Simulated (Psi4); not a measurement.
**SiH4 (silane) at CCSD(T)/cc-pVTZ (sweep point 9)**

What is the vertical ionisation energy of SiH4 (silane) at CCSD(T)/cc-pVTZ (sweep point 9)? 

The results are computed with Psi4 1.11.

**Experimental background.**

All values here are for the gas-phase molecule and come from reference works, so they suit general comparison rather than fine tests. The Si–H bond length is given as 1.480 ± 0.005 Å [3], with 1.479 Å [1] and 1.481 Å [2] beside it.

The vibrational fundamentals include the symmetric stretch ν₁ (a₁) at 2187.0 cm⁻¹, the antisymmetric stretch ν₃ (t₂) at 2190.6 cm⁻¹ and the bend ν₄ (t₂) at 914.2 cm⁻¹ [7]. Anharmonicity puts the observed stretches roughly 80 cm⁻¹ below harmonic frequencies, far more than the gap between the two.

The standard enthalpy of formation of the gas is 34.3 kJ/mol [4]; another compilation gives 8.2 kcal/mol at 298.15 K [6], which is the same value within rounding. Relative to a static reaction energy from solid silicon and H₂, zero-point motion raises the enthalpy by about 20 kJ/mol, and thermal terms at room temperature lower it by about 10 kJ/mol.

The first ionisation energy is 11.00 ± 0.02 eV [10]. This corresponds to the adiabatic threshold; vertical ionisation lies more than 1 eV higher, because the cation distorts strongly from the tetrahedral shape.

For the Si 2p core level, Rydberg series limits in soft X-ray absorption lie at 107.2 eV (2p₃/₂) and 107.8 eV (2p₁/₂) [9]. The difference of 0.6 eV is the spin-orbit splitting. Photoelectron spectroscopy gives a Si 2p binding energy of 107.1 eV [12], slightly below both limits.

Gas-kinetic measurements give Arrhenius activation energies for hydrogen abstraction. For attack by CF₃ they are 4.9 kcal/mol with SiH₄ and 6.0 kcal/mol with SiD₄; for CH₃ they are 6.9 and 8.2 kcal/mol [8]. Deuteration thus raises the activation energy by 1.1 and 1.3 kcal/mol, in the direction expected from the lower zero-point energy of the Si–D bond. These are fitted rate parameters, not classical barrier heights.

The remaining values are less secure. The bend ν₂ (e) is listed at 974.6 cm⁻¹ [7], a little above the usual value of about 970 cm⁻¹. Stretching frequencies of 2180 cm⁻¹ (symmetric) and 2183 cm⁻¹ (antisymmetric) [1] are old and several cm⁻¹ too low. A formation enthalpy of 30.54 kJ/mol [5] is likewise an older figure, below the now usual 34 kJ/mol. The average dipole polarizability of 5.44 × 10⁻²⁴ cm³ [11] is unusually high, the usual value being about 4.8 × 10⁻²⁴ cm³.

Sources

[1] a printed reference work, on XH stretching frequencies of simple hydrides
[2] a printed reference work, on equilibrium geometries of small hydride molecules
[3] a printed reference work, on bond lengths and angles of inorganic molecules
[4] a printed reference work, on standard thermodynamic data of inorganic substances
[5] a printed reference work, on standard thermochemical data of inorganic and organic substances
[6] a printed reference work, on standard thermochemical properties of inorganic compounds
[7] a printed reference work, on vibrational frequencies of small polyatomic molecules
[8] a printed reference work, on gas-phase hydrogen abstraction by radicals from silanes
[9] a printed reference work, on synchrotron absorption and photoionization spectroscopy of molecules
[10] a printed reference work, on ionisation energies of gas-phase atoms and small molecules
[11] a printed reference work, on average electric dipole polarizabilities of molecules
[12] a printed reference work, on core-level binding energies from photoelectron spectroscopy

This is context; the session makes no direct comparison.

## (1) The system as given

The species is SiH4 (5 atoms), meant as a singlet with charge 0. SMILES: `[SiH4]`. The coordinates come from a PBE0-D4/def2-TZVP relaxation.

Bond lengths: Si1–H2 1.485 Å, Si1–H3 1.485 Å, Si1–H4 1.485 Å, Si1–H5 1.485 Å. Angles: H2–Si1–H3 109.5°, H2–Si1–H4 109.5°, H2–Si1–H5 109.5°, H3–Si1–H4 109.5°, H3–Si1–H5 109.5°, H4–Si1–H5 109.5°.

## (2) The energy at CCSD(T)/cc-pVTZ (sweep point 9)

The input, input.in:

```
memory 1600 mb

molecule geom {
  0 1
  Si     0.00000000     0.00000000    -0.00018897
  H      1.82849900    -1.30088746     1.68355700
  H     -2.51522547     0.08484870     1.23966034
  H     -0.19861022    -1.39896425    -2.42376273
  H      0.88533669     2.61500301    -0.49926564
  units bohr
  symmetry c1
}

set {
  puream          true
  scf_type        pk
  num_frozen_docc 5
}

E, wfn = energy('ccsd(t)/cc-pVTZ', return_wfn=True)
```

Started as:

```bash
psi4 input.in input.out -n 1
```

input.out:

```text
[...]
  Running in c1 symmetry.
[...]
  Nuclear repulsion =   21.270588284971325
[...]
  Multiplicity = 1
[...]
  Nalpha       = 9
  Nbeta        = 9
[...]
    Number of basis functions: 90
[...]
   @RHF iter   1:  -291.23244544780476   -4.73326e-01   1.74341e-03 ADIIS/DIIS
[...]
   @RHF iter   8:  -291.26051242582599   -6.87805e-12   1.63580e-09 DIIS
[...]
    Orbital Energies [Eh]
    ---------------------
    Doubly Occupied:
       1A    -68.776888     2A     -6.126016     3A     -4.232013
       4A     -4.232012     5A     -4.232012     6A     -0.730100
       7A     -0.485842     8A     -0.485818     9A     -0.485800
[...]
  @RHF Final Energy:  -291.26051242582599
   => Energetics <=
    Nuclear Repulsion Energy =             21.2705882849713248
    One-Electron Energy =                -445.4891971140177702
    Two-Electron Energy =                 132.9580964032205088
    Total Energy =                       -291.2605124258259366
[...]
 Multipole Moments:
 ------------------------------------------------------------------------------------
     Multipole            Electronic (a.u.)      Nuclear  (a.u.)        Total (a.u.)
 ------------------------------------------------------------------------------------
 L = 1.  Multiply by 2.5417464519 to convert [e a0] to [Debye]
 Dipole X            :         -0.0000017            0.0000000           -0.0000017
 Dipole Y            :         -0.0000099            0.0000000           -0.0000099
 Dipole Z            :         -0.0006501            0.0004094           -0.0002408
 Magnitude           :                                                    0.0002410
[...]
      * MP2 total energy                      = -291.403696380315239
[...]
      * CCSD total energy                     = -291.433512290470958
[...]
      * CCSD(T) total energy                  = -291.437344106403827
[...]
```

Run time: 18 s. Hardware: 1 thread of Intel Xeon Platinum 8175M at 2.50GHz (Skylake/Cascade Lake), shared host; peak memory 0.87 GiB.

## (3) The doublet cation, same level

The input, h4si.in:

```
memory 1.6 GB

molecule {
  1 2
  Si     0.00000000     0.00000000    -0.00018897
  H      1.82849900    -1.30088746     1.68355700
  H     -2.51522547     0.08484870     1.23966034
  H     -0.19861022    -1.39896425    -2.42376273
  H      0.88533669     2.61500301    -0.49926564
  units bohr
  symmetry c1
}

set globals {
  basis           cc-pVTZ
  reference       uhf
  puream          true
  scf_type        pk
  num_frozen_docc 5
  maxiter         150
}

energy("ccsd(t)")
```

Started as:

```bash
psi4 -i h4si.in -o h4si.out -n 1
```

h4si.out:

```text
[...]
  Running in c1 symmetry.
[...]
  Nuclear repulsion =   21.270588284971325
[...]
  Multiplicity = 2
[...]
  Nalpha       = 9
  Nbeta        = 8
[...]
    Number of basis functions: 90
[...]
   @UHF iter   1:  -290.75365612699784    5.46349e-03   2.40434e-03 DIIS/ADIIS
[...]
   @UHF iter  19:  -290.81788734604794   -1.13687e-11   9.61378e-09 DIIS
[...]
   @S^2 Observed:                8.108003957E-01
[...]
    Orbital Energies [Eh]
    ---------------------
    Alpha Occupied:
       1A    -69.086337     2A     -6.435551     3A     -4.548154
       4A     -4.538807     5A     -4.537824     6A     -1.068745
       7A     -0.897777     8A     -0.790605     9A     -0.735419
    Alpha Virtual:
      10A     -0.095712    11A     -0.095291    12A     -0.082540
      13A     -0.053075    14A      0.055739    15A      0.057343
      16A      0.074050    17A      0.084268    18A      0.102226
      19A      0.148323    20A      0.206444    21A      0.210787
      22A      0.216919    23A      0.306730    24A      0.443951
      25A      0.474934    26A      0.484291    27A      0.533197
[...]
  @UHF Final Energy:  -290.81788734604794
   => Energetics <=
    Nuclear Repulsion Energy =             21.2705882849713248
    One-Electron Energy =                -439.9821843156923933
    Two-Electron Energy =                 127.8937086846731432
    Total Energy =                       -290.8178873460479394
  UHF NO Occupations:
  HONO-2 :    7  A 1.9997283
  HONO-1 :    8  A 1.9695541
[...]
 Multipole Moments:
 ------------------------------------------------------------------------------------
     Multipole            Electronic (a.u.)      Nuclear  (a.u.)        Total (a.u.)
 ------------------------------------------------------------------------------------
 L = 1.  Multiply by 2.5417464519 to convert [e a0] to [Debye]
 Dipole X            :         -0.1360375            0.0000000           -0.1360375
 Dipole Y            :         -0.2406484            0.0000000           -0.2406484
 Dipole Z            :          0.5780710            0.0004094            0.5784803
 Magnitude           :                                                    0.6411376
[...]
      * MP2 total energy                      = -290.932792562533962
[...]
      * CCSD total energy                     = -290.964068005221691
[...]
      * CCSD(T) total energy                     = -290.967826610923908
[...]
```

Wall time 48 s (1 thread of Intel Xeon Platinum 8175M at 2.50GHz (Skylake/Cascade Lake), shared host); peak memory 0.9 GiB.

## (4) Outcome

Level: CCSD(T)/cc-pVTZ (sweep point 9), 5 core orbitals frozen.

| quantity | value |
| --- | --- |
| singlet SiH4: total energy | -291.43734 Eh |
| singlet SiH4: HOMO energy (Hartree–Fock orbitals) | -13.22 eV |
| singlet SiH4: LUMO energy (Hartree–Fock orbitals) | 4.18 eV |
| singlet SiH4: HOMO–LUMO gap (Hartree–Fock orbitals) | 17.40 eV |
| singlet SiH4: correlation energy (5 core orbitals frozen) | -176.8 mEh |
| singlet SiH4: (T) correction | -3.83 mEh |
| singlet SiH4: T1 diagnostic | 0.011 |
| doublet cation: total energy | -290.96783 Eh |
| doublet cation: HOMO energy (Hartree–Fock orbitals) (highest over α and β) | -19.48 eV |
| doublet cation: LUMO energy (Hartree–Fock orbitals) (lowest over α and β) | -10.95 eV |
| doublet cation: correlation energy (5 core orbitals frozen) | -149.9 mEh |
| doublet cation: (T) correction | -3.76 mEh |
| doublet cation: ⟨S²⟩ of the reference determinant | 0.811 |
| doublet cation: T1 diagnostic | 0.033 |
| vertical ionisation energy (to the doublet cation) | 12.776 eV |

In words: Removing an electron at fixed nuclei costs 12.78 eV (1233 kJ/mol). The triples (singlet SiH4) make up 2.2 % of the correlation energy. The triples (doublet cation) make up 2.5 % of the correlation energy.
